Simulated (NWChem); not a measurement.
# S2 (sulfur dimer) at UB1B95-D3(BJ)/aug-cc-pVTZ (density fitting with weigend coulomb fitting), part 2 of 2

NWChem 7.3.0. The steps go on from the part before.

**3. The doublet anion at the same level**

mymol.nw reads:

```
start mymol
title "S2 B1B95"
memory stack 880 mb heap 220 mb global 1100 mb
charge -1
geometry noautosym nocenter noautoz
 S        0.000000       0.000000       0.000000
 S        0.000000       0.000000       1.889200
end
basis spherical bse
 * library aug-cc-pVTZ
end
basis "cd basis" spherical
 * library "weigend coulomb fitting"
end
dft
 xc b1b95
 mult 2
 disp vdw 4
 grid fine
 convergence energy 1e-08
 maxiter 150
 mulliken
 print medium
end
task dft gradient
```

On the command line:

```sh
$ nwchem mymol.nw > mymol.out
```

What it wrote:

```text
Northwest Computational Chemistry Package (NWChem) 7.3.0
             --------------------------------------------------------

           Job information
           ---------------

    nwchem branch   = 7.3.0
    use scalapack   = T
    input           = mymol.nw
    prefix          = mymol.
    data base       = ./mymol.db
    status          = startup
    nproc           =        1

           Memory information
           ------------------

    heap     =     28835834 doubles =      220.0 Mbytes
    stack    =    115343359 doubles =      880.0 Mbytes
    global   =    144179200 doubles =     1100.0 Mbytes (distinct from heap & stack)
    total    =    288358393 doubles =     2200.0 Mbytes
    verify   = yes
    hardfail = no

           Directory information
           ---------------------

  0 permanent = .
  0 scratch   = .

                                NWChem Input Module
                                -------------------

                                     S2 B1B95
                                     --------

 Scaling coordinates for geometry "geometry" by  1.889725989
 (inverse scale =  0.529177249)

                             Geometry "geometry" -> ""
                             -------------------------

 Output coordinates in angstroms (scale by  1.889725989 to convert to a.u.)

  No.       Tag          Charge          X              Y              Z
 ---- ---------------- ---------- -------------- -------------- --------------
    1 S                   16.0000     0.00000000     0.00000000     0.00000000
    2 S                   16.0000     0.00000000     0.00000000     1.88920000

      Atomic Mass
      -----------

      S                 31.972070

 Effective nuclear repulsion energy (a.u.)      71.7072706669

            Nuclear Dipole moment (a.u.)
            ----------------------------
        X                 Y               Z
 ---------------- ---------------- ----------------
     0.0000000000     0.0000000000    57.1211254020

            XYZ format geometry
            -------------------
     2
 geometry
 S                     0.00000000     0.00000000     0.00000000
 S                     0.00000000     0.00000000     1.88920000

 ==============================================================================
                                internuclear distances
 ------------------------------------------------------------------------------
       center one      |      center two      | atomic units |  angstroms
 ------------------------------------------------------------------------------
    2 S                |   1 S                |     3.57007  |     1.88920
 ------------------------------------------------------------------------------
                         number of included internuclear distances:          1
 ==============================================================================

 Summary of "ao basis" -> "" (spherical)
 ------------------------------------------------------------------------------
       Tag                 Description            Shells   Functions and Types
 ---------------- ------------------------------  ------  ---------------------
 *                        aug-cc-pVTZ                 on all atoms

 Summary of "cd basis" -> "" (spherical)
 ------------------------------------------------------------------------------
       Tag                 Description            Shells   Functions and Types
 ---------------- ------------------------------  ------  ---------------------
 *                  weigend coulomb fitting           on all atoms

                                 NWChem DFT Module
                                 -----------------

                                     S2 B1B95

                      Basis "ao basis" -> "ao basis" (spherical)
                      -----
  [basis functions not shown]

 Summary of "ao basis" -> "ao basis" (spherical)
 ------------------------------------------------------------------------------
       Tag                 Description            Shells   Functions and Types
 ---------------- ------------------------------  ------  ---------------------
 S                        aug-cc-pVTZ               16       50   6s5p3d2f

                      Basis "cd basis" -> "cd basis" (spherical)
                      -----
  [basis functions not shown]

 Summary of "cd basis" -> "cd basis" (spherical)
 ------------------------------------------------------------------------------
       Tag                 Description            Shells   Functions and Types
 ---------------- ------------------------------  ------  ---------------------
 S                  weigend coulomb fitting         17       51   8s4p3d1f1g

 Summary of "ao basis" -> "ao basis" (spherical)
 ------------------------------------------------------------------------------
       Tag                 Description            Shells   Functions and Types
 ---------------- ------------------------------  ------  ---------------------
 S                        aug-cc-pVTZ               16       50   6s5p3d2f

  Caching 1-el integrals
  itol2e modified to match energy
  convergence criterion.
  tol_rho modified to match energy
  convergence criterion.

[... 17 lines left out ...]
          Convergence on energy requested:  1.00D-08
          Convergence on density requested:  1.00D-05
          Convergence on gradient requested:  5.00D-04
[... 18 lines left out ...]
          Spatial weights used:  Erf1
[... 1 line left out ...]
          Convergence Information
[... 1 line left out ...]
          Convergence aids based upon iterative change in
          total energy or number of iterations.
[... 38 lines left out ...]
 Total energy =    -810.196831
 1-e energy   =   -1280.506426
 2-e energy   =     398.602324
[... 46 lines left out ...]
   convergence    iter        energy       DeltaE   RMS-Dens  Diis-err    time
[... 13 lines left out ...]
         Total DFT energy =     -796.553218523335
      One electron energy =    -1250.806038725415
           Coulomb energy =      434.240458822107
    Exchange-Corr. energy =      -51.692259447794
 Nuclear repulsion energy =       71.707270666908
[... 7 lines left out ...]
                    DFT Final Alpha Molecular Orbital Analysis
[... 711 lines left out ...]
                     DFT Final Beta Molecular Orbital Analysis
[... 748 lines left out ...]
    Atom       Charge   Shell Charges
 -----------   ------   -------------------------------------------------------
    1 S   16     0.50   0.00  0.00  0.00  0.00 -0.00 -0.00  0.00  0.10  0.21  0.06  0.00  0.00  0.03  0.07  0.00  0.03
    2 S   16     0.50   0.00  0.00  0.00  0.00 -0.00 -0.00  0.00  0.10  0.21  0.06  0.00  0.00  0.03  0.07  0.00  0.03

   alpha - beta orbital overlaps
   -----------------------------

   alpha      1      2      3      4      5      6      7      8      9     10
    beta      1      2      3      4      7      8      5      6      9     10
 overlap   1.000  1.000  1.000  1.000  1.000  1.000  1.000  1.000  1.000  1.000

   alpha     11     12     13     14     15     16     17     18     19     20
    beta     11     12     13     15     14     17     16     18     19     21
 overlap   1.000  1.000  1.000  0.999  1.000  0.991  1.000  1.000  1.000  1.000

   alpha     21     22     23     24     25     26     27     28     29     30
    beta     20     23     22     24     25     26     27     28     30     29
 overlap   1.000  0.992  1.000  1.000  0.999  0.998  1.000  0.999  0.999  1.000

   alpha     31     32     33     34     35     36     37     38     39     40
    beta     31     32     33     35     34     36     37     38     39     40
 overlap   0.999  1.000  0.998  0.999  1.000  0.999  0.998  1.000  1.000  0.992

   alpha     41     42     43     44     45     46     47     48     49     50
    beta     42     41     45     43     44     46     47     48     49     50
 overlap   0.997  1.000  0.999  0.977  1.000  0.999  0.969  1.000  0.999  0.997

   alpha     51     52     53     54     55     56     57     58     59     60
    beta     52     51     54     53     55     56     58     57     59     60
 overlap   1.000  1.000  1.000  1.000  1.000  0.999  1.000  1.000  0.999  1.000

   alpha     61     62     63     64     65     66     67     68     69     70
    beta     61     63     62     64     65     66     67     68     69     70
 overlap   1.000  0.997  1.000  0.997  1.000  1.000  1.000  1.000  1.000  1.000

   alpha     71     72     73     74     75     76     77     78     79     80
    beta     71     72     73     74     75     76     77     78     80     79
 overlap   1.000  1.000  0.988  1.000  0.988  0.999  1.000  1.000  0.984  1.000

   alpha     81     82     83     84     85     86     87     88     89     90
    beta     81     82     83     84     86     87     85     88     89     91
 overlap   0.985  0.995  0.996  0.981  0.983  0.933  0.936  1.000  1.000  0.999

   alpha     91     92     93     94     95     96     97     98     99    100
    beta     90     92     93     94     95     96     97     98     99    100
 overlap   1.000  1.000  1.000  0.999  1.000  1.000  1.000  1.000  1.000  1.000

     --------------------------
     Expectation value of S2:
     --------------------------
      <S2> =      0.7546 (Exact =     0.7500)

 center of mass
 --------------
 x =   0.00000000 y =   0.00000000 z =   1.78503517

 moments of inertia (a.u.)
 ------------------
         203.748445907536           0.000000000000           0.000000000000
           0.000000000000         203.748445907536           0.000000000000
           0.000000000000           0.000000000000           0.000000000000

     Multipole analysis of the density
     ---------------------------------

     L   x y z        total         alpha         beta         nuclear
     -   - - -        -----         -----         ----         -------
     0   0 0 0     -1.000000    -17.000000    -16.000000     32.000000

     1   1 0 0     -0.000000     -0.000000     -0.000000      0.000000
[... 8 lines of this table left out ...]
     2   0 0 2    -31.000952   -121.975351   -112.952037    203.926435

            General Information
            -------------------
          SCF calculation type: DFT
          Wavefunction type:  spin polarized.
          No. of atoms     :     2
          No. of electrons :    33
           Alpha electrons :    17
            Beta electrons :    16
          Charge           :    -1
          Spin multiplicity:     2
          Use of symmetry is: off; symmetry adaption is: off
          Maximum number of iterations: 150
          AO basis - number of functions:   100
                     number of shells:    32
          A Charge density fitting basis will be used.
          CD basis - number of functions:   102
                     number of shells:    34
          Convergence on energy requested:  1.00D-08
          Convergence on density requested:  1.00D-05
          Convergence on gradient requested:  5.00D-04

              XC Information
              --------------
                        B1B95 Method XC Functional
                     Hartree-Fock (Exact) Exchange  0.280
                    Becke 1988 Exchange Functional  0.720
                         B95 Correlation Potential  1.000

             Grid Information
             ----------------
          Grid used for XC integration:  fine
          Radial quadrature: Mura-Knowles
          Angular quadrature: Lebedev.
          Tag              B.-S. Rad. Rad. Pts. Rad. Cut. Ang. Pts.
          ---              ---------- --------- --------- ---------
          S                   1.00      123          12.0       770
          Grid pruning is: on
          Number of quadrature shells:   246
          Spatial weights used:  Erf1

          Convergence Information
          -----------------------
          Convergence aids based upon iterative change in
          total energy or number of iterations.
          Levelshifting, if invoked, occurs when the
          HOMO/LUMO gap drops below (HL_TOL):  1.00D-02
          DIIS, if invoked, will attempt to extrapolate
          using up to (NFOCK): 10 stored Fock matrices.

                    Damping( 0%)  Levelshifting(0.5)       DIIS
                  --------------- ------------------- ---------------
          dE  on:    start            ASAP                start
          dE off:    2 iters        150 iters           150 iters

      Screening Tolerance Information
      -------------------------------
          Density screening/tol_rho:  1.00D-11
          AO Gaussian exp screening on grid/accAOfunc:  18
          CD Gaussian exp screening on grid/accCDfunc:  20
          XC Gaussian exp screening on grid/accXCfunc:  20
          Schwarz screening/accCoul:  1.00D-09

  int_init: cando_txs set to always be  F
  intd_init: cando_txs set to always be  F

                            NWChem DFT Gradient Module
                            --------------------------

                                     S2 B1B95

  charge          =  -1.00
  wavefunction    = open shell

                         DFT ENERGY GRADIENTS

    atom               coordinates                        gradient
                 x          y          z           x          y          z
   1 S       0.000000   0.000000   0.000000    0.000000  -0.000000   0.061026
   2 S       0.000000   0.000000   3.570070   -0.000000   0.000000  -0.061026

                 ----------------------------------------
                 |  Time  |  1-e(secs)   |  2-e(secs)   |
                 ----------------------------------------
                 |  CPU   |       0.01   |      16.78   |
                 ----------------------------------------
                 |  WALL  |       0.01   |      16.78   |
                 ----------------------------------------

 Task  times  cpu:       85.7s     wall:       85.7s
 Total times  cpu:       85.8s     wall:       85.8s
```

Run time: 86 s. Hardware: 1 thread of Intel Xeon Platinum 8259CL at 2.50GHz (Skylake/Cascade Lake), shared host; peak memory 0.14 GiB.

**4. Results**

This closing draws on all 2 parts.

At UB1B95-D3(BJ)/aug-cc-pVTZ (density fitting with weigend coulomb fitting):

```
                                         quantity          value
                         triplet S2: total energy  -796.50358 Eh
                        triplet S2: dipole moment         0.00 D
   triplet S2: HOMO energy (highest over α and β)       -7.00 eV
    triplet S2: LUMO energy (lowest over α and β)       -3.48 eV
                    triplet S2: dispersion energy   -6.96 kJ/mol
                                 triplet S2: ⟨S²⟩          2.009
             triplet S2: largest force on an atom     0.126 eV/Å
                      doublet anion: total energy  -796.55322 Eh
doublet anion: HOMO energy (highest over α and β)        0.78 eV
 doublet anion: LUMO energy (lowest over α and β)        2.90 eV
                 doublet anion: dispersion energy   -6.96 kJ/mol
                              doublet anion: ⟨S²⟩          0.755
          doublet anion: largest force on an atom     3.138 eV/Å
vertical electron affinity (to the doublet anion)       1.351 eV
```

What this shows: At fixed nuclei the extra electron is bound by 1.35 eV (130 kJ/mol). The HOMO (doublet anion) lies at positive energy, 0.78 eV; only total energies tell whether the electron is bound.
